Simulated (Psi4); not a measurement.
# BCl3 (boron trichloride) at MN15/cc-pV(Q+d)Z (density fitting, sweep point 6)

Aim: the energy change on altering one bond length of BCl3 (boron trichloride) at MN15/cc-pV(Q+d)Z (density fitting, sweep point 6), from 2 runs. 

The calculation is run with Psi4 1.11.

**What is known from experiment.**

Boron trichloride is a planar, trigonal molecule (D₃h) in which three equal B–Cl σ bonds are supplemented by π donation from chlorine into the otherwise empty boron p orbital.

The bond length from gas electron diffraction is 1.742 Å [6]. An older compiled value, 1.72 ± 0.01 Å [5], is short against the modern distance of about 1.74 Å, and the diffraction value is to be preferred. Being averaged over vibration, the latter exceeds the equilibrium distance by some thousandths of an ångström, which matters at the precision quoted.

The π system and the chlorine lone pairs appear in compiled ultraviolet photoelectron data for the gas. The first ionisation, from the in-plane lone-pair orbital 1a₂′, has an adiabatic energy of 11.64 ± 0.02 eV and a vertical energy of 11.73 ± 0.01 eV [4]. For the band assigned to 1e″, the out-of-plane lone pairs, the corresponding energies are 12.19 ± 0.04 and 12.39 ± 0.02 eV [4]; this assignment is disputed, and another study gives the band to the in-plane orbital 3e′. The π-bonding orbital 1a₂″ follows at 14.22 ± 0.02 eV adiabatic and 14.42 ± 0.01 eV vertical [4]. The vertical energies are the ones to set beside a calculation that keeps the cation at the neutral geometry; the adiabatic ones call for a relaxed cation.

The strength of the bonds is reflected in the enthalpy of formation of the gas from the elements, compiled as −96.5 kcal/mol at 298 K [1, 2]. The value of −403.76 kJ/mol in another reference work [3] is the same figure in other units, so the three entries are best counted as one.

Sources

[1] a printed reference work, on thermochemical data for barium, beryllium, bismuth, boron compounds
[2] a printed reference work, on standard thermodynamic properties of inorganic and organic compounds
[3] a printed reference work, on standard thermodynamic data of inorganic and organic substances
[4] a printed reference work, on ultraviolet photoelectron ionization energies of small molecules
[5] a printed reference work, on bond lengths and angles of inorganic molecules
[6] a printed reference work, on gas-phase structures of small inorganic molecules

This is context; the session makes no direct comparison.

## 1. The structure to begin with

The species is BCl3 (4 atoms), meant as a singlet with charge 0. As SMILES, `ClB(Cl)Cl`. Geometry: relaxed at PBE0-D4/def2-TZVP.

Bond lengths: Cl1–B2 1.737 Å, B2–Cl3 1.737 Å, B2–Cl4 1.737 Å. Angles: Cl1–B2–Cl3 120.0°, Cl1–B2–Cl4 120.0°, Cl3–B2–Cl4 120.0°.

## 2. A single-point energy at MN15/cc-pV(Q+d)Z (density fitting, sweep point 6)

Contents of job.in:

```
memory 1.6 GB

molecule m {
  0 1
  Cl    -0.257920     0.516440     1.638340
  B      0.000000     0.000000    -0.000010
  Cl     0.942010    -1.423060    -0.324000
  Cl    -0.684100     0.906610    -1.314320
  symmetry c1
}

set {
  basis cc-pV(Q+d)Z
  puream true
  scf_type df
  dft_radial_points 99
  dft_spherical_points 590
}

E, wfn = energy('mn15', return_wfn=True)
```

The run is started by

```
psi4 job.in job.out -n 1
```

job.out, cut to the lines that bear on the results:

```text
[...]
  Running in c1 symmetry.
[...]
  Nuclear repulsion =  230.173161754506793
[...]
  Multiplicity = 1
[...]
  Nalpha       = 28
  Nbeta        = 28
[...]
    Number of basis functions: 247
[...]
   @DF-RKS iter   1: -1405.28357399068477   -5.11983e-02   1.60152e-03 ADIIS/DIIS
[...]
   @DF-RKS iter   6: -1405.33746341358938   -9.46786e-07   8.31003e-07 DIIS
[...]
    Orbital Energies [Eh]
    ---------------------
    Doubly Occupied:
       1A   -100.478646     2A   -100.478643     3A   -100.478639
       4A     -9.216121     5A     -9.216118     6A     -9.216109
       7A     -7.243424     8A     -7.243421     9A     -7.243419
      10A     -7.236930    11A     -7.236926    12A     -7.236923
      13A     -7.233911    14A     -7.233908    15A     -7.233906
      16A     -6.853979    17A     -0.935893    18A     -0.882324
      19A     -0.882321    20A     -0.570655    21A     -0.501011
      22A     -0.501009    23A     -0.461344    24A     -0.399493
      25A     -0.399489    26A     -0.392032    27A     -0.392030
      28A     -0.365473
[...]
  @DF-RKS Final Energy: -1405.33746341358938
   => Energetics <=
    Nuclear Repulsion Energy =            230.1731617545067934
    One-Electron Energy =               -2397.5793825838122757
    Two-Electron Energy =                 812.5014210021415693
    DFT Exchange-Correlation Energy =     -50.4326635864256474
    Empirical Dispersion Energy =           0.0000000000000000
    VV10 Nonlocal Energy =                  0.0000000000000000
    Total Energy =                      -1405.3374634135893757
[...]
 Multipole Moments:
 ------------------------------------------------------------------------------------
     Multipole            Electronic (a.u.)      Nuclear  (a.u.)        Total (a.u.)
 ------------------------------------------------------------------------------------
 L = 1.  Multiply by 2.5417464519 to convert [e a0] to [Debye]
 Dipole X            :         -0.0000234           -0.0000020           -0.0000254
 Dipole Y            :          0.0000425           -0.0000020            0.0000405
 Dipole Z            :         -0.0000339            0.0000100           -0.0000238
 Magnitude           :                                                    0.0000534
[...]
```

It took 49 s on 1 thread of Intel Xeon Platinum 8124M at 3.00GHz (Skylake/Cascade Lake), shared host; peak memory 1.3 GiB.

## 3. The distorted shape at the same level

Contents of bcl3.inp:

```
memory 1600 mb

molecule system {
  0 1
  Cl     0.289363    -0.208853     2.689795
  B      0.547283    -0.725293     1.051445
  Cl     1.489293    -2.148353     0.727455
  Cl    -0.684100     0.906610    -1.314320
  symmetry c1
}

set basis cc-pV(Q+d)Z
set puream true
set scf_type df
set dft_radial_points 99
set dft_spherical_points 590

energy('mn15')
```

The run is started by

```
psi4 -n 1 bcl3.inp bcl3.out
```

bcl3.out, cut to the lines that bear on the results:

```text
[...]
  Running in c1 symmetry.
[...]
  Nuclear repulsion =  188.650444823379360
[...]
  Multiplicity = 1
[...]
  Nalpha       = 28
  Nbeta        = 28
[...]
    Number of basis functions: 247
[...]
   @DF-RKS iter   1: -1405.02289439022752   -2.84373e-01   2.04683e-03 DIIS/ADIIS
[...]
   @DF-RKS iter  10: -1405.17777797462054   -2.14744e-07   5.65251e-07 DIIS
[...]
    Orbital Energies [Eh]
    ---------------------
    Doubly Occupied:
       1A   -100.542770     2A   -100.542769     3A   -100.403275
       4A     -9.278226     5A     -9.278219     6A     -9.135812
       7A     -7.306336     8A     -7.306335     9A     -7.298669
      10A     -7.298668    11A     -7.296233    12A     -7.296231
      13A     -7.166918    14A     -7.154188    15A     -7.154004
      16A     -6.940323    17A     -0.973288    18A     -0.935533
      19A     -0.763644    20A     -0.610734    21A     -0.538991
      22A     -0.491490    23A     -0.488915    24A     -0.441629
      25A     -0.428587    26A     -0.316723    27A     -0.310059
      28A     -0.309859
[...]
  @DF-RKS Final Energy: -1405.17777797462054
   => Energetics <=
    Nuclear Repulsion Energy =            188.6504448233793596
    One-Electron Energy =               -2313.8238350743331466
    Two-Electron Energy =                 770.3101782924925374
    DFT Exchange-Correlation Energy =     -50.3145660161597519
    Empirical Dispersion Energy =           0.0000000000000000
    VV10 Nonlocal Energy =                  0.0000000000000000
    Total Energy =                      -1405.1777779746207671
[...]
 Multipole Moments:
 ------------------------------------------------------------------------------------
     Multipole            Electronic (a.u.)      Nuclear  (a.u.)        Total (a.u.)
 ------------------------------------------------------------------------------------
 L = 1.  Multiply by 2.5417464519 to convert [e a0] to [Debye]
 Dipole X            :          1.0958491           -0.1098683            0.9859808
 Dipole Y            :         -1.4522809            0.1455996           -1.3066814
 Dipole Z            :          2.1053868           -0.2110681            1.8943187
 Magnitude           :                                                    2.5036009
[...]
```

Wall time 67 s (1 thread of Intel Xeon Platinum 8124M at 3.00GHz (Skylake/Cascade Lake), shared host); peak memory 1.4 GiB.

## 4. Summary of results

Level: MN15/cc-pV(Q+d)Z (density fitting, sweep point 6).

| quantity | value |
| --- | --- |
| first shape: total energy | -1405.33746 Eh |
| first shape: dipole moment | 0.00 D |
| first shape: HOMO energy | -9.95 eV |
| first shape: LUMO energy | -1.27 eV |
| first shape: HOMO–LUMO gap | 8.68 eV |
| distorted shape: total energy | -1405.17778 Eh |
| distorted shape: dipole moment | 6.36 D |
| distorted shape: HOMO energy | -8.43 eV |
| distorted shape: LUMO energy | -4.27 eV |
| distorted shape: HOMO–LUMO gap | 4.16 eV |
| energy change with the B2–Cl4 bond stretched from 1.737 to 3.127 Å | 4.345 eV |

With the B2–Cl4 bond stretched from 1.737 to 3.127 Å the energy rises by 4.35 eV (419 kJ/mol). The first shape isn't relaxed at this level, so the change isn't measured from a minimum. A restricted reference can't describe the breaking bond well at this length.
